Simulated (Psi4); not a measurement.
**M06-L/cc-pVTZ run of GeH3Cl (GeClH3)**

What is the vertical singlet–triplet gap of GeH3Cl (GeClH3) at M06-L/cc-pVTZ? 

The calculation is run with Psi4 1.11.

1 further run of the same task is left out (set aside as unsound or not needed).

**Experimental background.**

The values here refer to the free GeH₃Cl molecule, a symmetric top of C₃ᵥ symmetry, and all are compiled values from reference works. The Ge–Cl bond length is 2.150 Å, from infrared and microwave spectroscopy of the gas [3]. The total electric dipole moment in the gas phase is 2.13 ± 0.02 D [2].

Vibrational spectroscopy of the gas gives all six fundamentals, three of species a₁ and three doubly degenerate ones of species e. The Ge–H stretches lie at 2121 cm⁻¹ (ν₁, a₁) and 2129.1 cm⁻¹ (ν₄, e) [1]. The GeH₃ deformations follow at 848 cm⁻¹ (ν₂, a₁) and 874.7 cm⁻¹ (ν₅, e), and the GeH₃ rock at 603.9 cm⁻¹ (ν₆, e) [1]. The lowest fundamental, mainly the Ge–Cl stretch, is at 423 cm⁻¹ (ν₃, a₁) [1]. The two Ge–H stretches are thus only about 8 cm⁻¹ apart, with the degenerate one higher, while the two deformations differ by about 27 cm⁻¹ in the same order.

These are observed fundamentals, and anharmonicity places the two Ge–H stretches some tens of cm⁻¹ below the corresponding harmonic frequencies, with much smaller effects expected for the Ge–Cl stretch. The compiled values suit a general check of a calculation better than a fine test.

Sources

[1] a printed reference work, on vibrational frequencies of small polyatomic molecules
[2] a printed reference work, on gas-phase electric dipole moments of inorganic molecules
[3] a printed reference work, on gas-phase molecular structures, bond lengths and angles

This is context; the session makes no direct comparison.

### Step 1. The molecule

GeH3Cl has 5 atoms, charge 0, and is taken as a singlet. SMILES: `[H][Ge]([H])([H])[Cl]`. The shape comes from GFN2-xTB, which is rough for such elements, and wasn't checked as a minimum.

Bond lengths: Ge1–Cl2 2.085 Å, Ge1–H3 1.500 Å, Ge1–H4 1.500 Å, Ge1–H5 1.500 Å. Angles: Cl2–Ge1–H3 108.9°, Cl2–Ge1–H4 108.9°, Cl2–Ge1–H5 109.0°, H3–Ge1–H4 110.0°, H3–Ge1–H5 110.0°, H4–Ge1–H5 110.0°.

### Step 2. Energy and forces at M06-L/cc-pVTZ

File clgeh3.in:

```
memory 1.6 GB

molecule {
  Ge    -0.000930     0.001050    -0.125220
  Cl     0.012430    -0.018860     1.959980
  H      1.414720     0.010340    -0.620760
  H     -0.717310     1.232700    -0.593990
  H     -0.708910    -1.225240    -0.620000
  symmetry c1
  no_reorient
  no_com
}

set {
  reference rks
  puream true
  e_convergence 1e-09
  d_convergence 1e-08
  scf_type pk
  dft_radial_points 99
  dft_spherical_points 590
}

E, wfn = gradient('m06-l/cc-pVTZ', return_wfn=True)
oeprop(wfn, 'MAYER_INDICES', 'DIPOLE', 'WIBERG_LOWDIN_INDICES')
```

Started as:

```bash
$ psi4 -n 1 clgeh3.in clgeh3.out
```

clgeh3.out:

```text
[...]
  Running in c1 symmetry.
[...]
  Nuclear repulsion =  181.749033709909241
[...]
  Multiplicity = 1
[...]
  Nalpha       = 26
  Nbeta        = 26
[...]
    Number of basis functions: 119
[...]
   @RKS iter   1: -2537.67389733614527   -1.69802e+00   1.91897e-02 DIIS/ADIIS
[...]
   @RKS iter  11: -2539.03877126202406   -2.77396e-11   5.71388e-09 DIIS
[...]
    Orbital Energies [Eh]
    ---------------------
    Doubly Occupied:
       1A   -398.089400     2A   -101.181244     3A    -49.691424
       4A    -44.110662     5A    -44.109241     6A    -44.109239
       7A     -9.400115     8A     -7.106460     9A     -7.099876
      10A     -7.099874    11A     -6.236665    12A     -4.360772
      13A     -4.355653    14A     -4.355646    15A     -1.152172
      16A     -1.148899    17A     -1.148895    18A     -1.145122
      19A     -1.145118    20A     -0.789512    21A     -0.531286
      22A     -0.360356    23A     -0.352089    24A     -0.352022
      25A     -0.285802    26A     -0.285780
[...]
  @RKS Final Energy: -2539.03877126202406
   => Energetics <=
    Nuclear Repulsion Energy =            181.7490337099092415
    One-Electron Energy =               -3894.8174944572310778
    Two-Electron Energy =                1282.5228840513609612
    DFT Exchange-Correlation Energy =    -108.4931945660633943
    Empirical Dispersion Energy =           0.0000000000000000
    VV10 Nonlocal Energy =                  0.0000000000000000
    Total Energy =                      -2539.0387712620240563
[...]
  -Total Gradient:
     Atom            X                  Y                   Z
    ------   -----------------  -----------------  -----------------
       1        0.000121262562    -0.000234420736     0.019816042623
       2       -0.000172327458     0.000298249717    -0.026620338930
       3       -0.012128941747    -0.000073046920     0.002306079213
       4        0.006105721541    -0.010459065060     0.002111497035
       5        0.006058701345     0.010489466862     0.002255482345
[...]
 Multipole Moments:
 ------------------------------------------------------------------------------------
     Multipole            Electronic (a.u.)      Nuclear  (a.u.)        Total (a.u.)
 ------------------------------------------------------------------------------------
 L = 1.  Multiply by 2.5417464519 to convert [e a0] to [Debye]
 Dipole X            :         -0.3255737            0.3213479           -0.0042257
 Dipole Y            :          0.5144793           -0.5087521            0.0057273
 Dipole Z            :        -52.5488956           51.9256488           -0.6232468
 Magnitude           :                                                    0.6232875
[...]
```

Wall time 2.6 min (1 thread of Intel Xeon Platinum 8488C (Sapphire Rapids), shared host); peak memory 1.5 GiB.

### Step 3. The triplet: a single-point energy at UM06-L/cc-pVTZ

File input.inp:

```
memory 1600 mb

molecule mol {
  0 3
  Ge    -0.000930     0.001050    -0.125220
  Cl     0.012430    -0.018860     1.959980
  H      1.414720     0.010340    -0.620760
  H     -0.717310     1.232700    -0.593990
  H     -0.708910    -1.225240    -0.620000
  symmetry c1
  no_reorient
  no_com
}

set globals {
  basis cc-pVTZ
  reference uks
  puream true
  e_convergence 1e-09
  d_convergence 1e-08
  scf_type pk
  dft_radial_points 99
  dft_spherical_points 590
  maxiter 200
}

energy("m06-l")
print_variables()
```

Started as:

```bash
$ psi4 input.inp input.out -n 1
```

input.out:

```text
[...]
  Running in c1 symmetry.
[...]
  Nuclear repulsion =  181.749033709909241
[...]
  Multiplicity = 3
[...]
  Nalpha       = 27
  Nbeta        = 25
[...]
    Number of basis functions: 119
[...]
   @UKS iter   1: -2537.20109307348093   -1.22521e+00   1.99432e-02 DIIS/ADIIS
[...]
   @UKS iter  26: -2538.77206801449483   -2.72848e-12   8.92929e-09 DIIS
[...]
   @S^2 Observed:                2.004840135E+00
[...]
    Orbital Energies [Eh]
    ---------------------
    Alpha Occupied:
       1A   -398.075143     2A   -101.239951     3A    -49.678771
       4A    -44.098231     5A    -44.097344     6A    -44.096185
       7A     -9.457321     8A     -7.169023     9A     -7.160044
      10A     -7.155301    11A     -6.223343    12A     -4.346938
      13A     -4.344754    14A     -4.341240    15A     -1.140572
      16A     -1.139217    17A     -1.135216    18A     -1.134312
      19A     -1.133471    20A     -0.849847    21A     -0.553614
      22A     -0.405991    23A     -0.393522    24A     -0.375020
      25A     -0.347193    26A     -0.317181    27A     -0.043576
    Alpha Virtual:
[...]
  @UKS Final Energy: -2538.77206801449483
   => Energetics <=
    Nuclear Repulsion Energy =            181.7490337099092415
    One-Electron Energy =               -3894.0908221086101548
    Two-Electron Energy =                1281.9619247218570308
    DFT Exchange-Correlation Energy =    -108.3922043376510658
    Empirical Dispersion Energy =           0.0000000000000000
    VV10 Nonlocal Energy =                  0.0000000000000000
    Total Energy =                      -2538.7720680144948346
[...]
 Multipole Moments:
 ------------------------------------------------------------------------------------
     Multipole            Electronic (a.u.)      Nuclear  (a.u.)        Total (a.u.)
 ------------------------------------------------------------------------------------
 L = 1.  Multiply by 2.5417464519 to convert [e a0] to [Debye]
 Dipole X            :         -0.4016154            0.3213479           -0.0802674
 Dipole Y            :          0.6496159           -0.5087521            0.1408638
 Dipole Z            :        -51.5596770           51.9256488            0.3659719
 Magnitude           :                                                    0.4002760
[...]
```

Wall time 2.1 min (1 thread of Intel Xeon Platinum 8488C (Sapphire Rapids), shared host); peak memory 1.5 GiB.

### Step 4. What came out

Level: M06-L/cc-pVTZ.

| quantity | value |
| --- | --- |
| singlet: total energy | -2539.03877 Eh |
| singlet: dipole moment | 1.58 D |
| singlet: HOMO energy | -7.78 eV |
| singlet: LUMO energy | -0.20 eV |
| singlet: HOMO–LUMO gap | 7.57 eV |
| singlet: largest force on an atom | 1.369 eV/Å |
| triplet: total energy | -2538.77207 Eh |
| triplet: dipole moment | 1.02 D |
| triplet: HOMO energy (highest over α and β) | -1.19 eV |
| triplet: ⟨S²⟩ | 2.005 |
| vertical energy of the triplet above the singlet | 7.257 eV |

**Reading.** At this shape the triplet lies 7.26 eV (167 kcal/mol) above the singlet. The largest force (singlet) is 1.37 eV/Å: the shape isn't a stationary point for this species at this level.
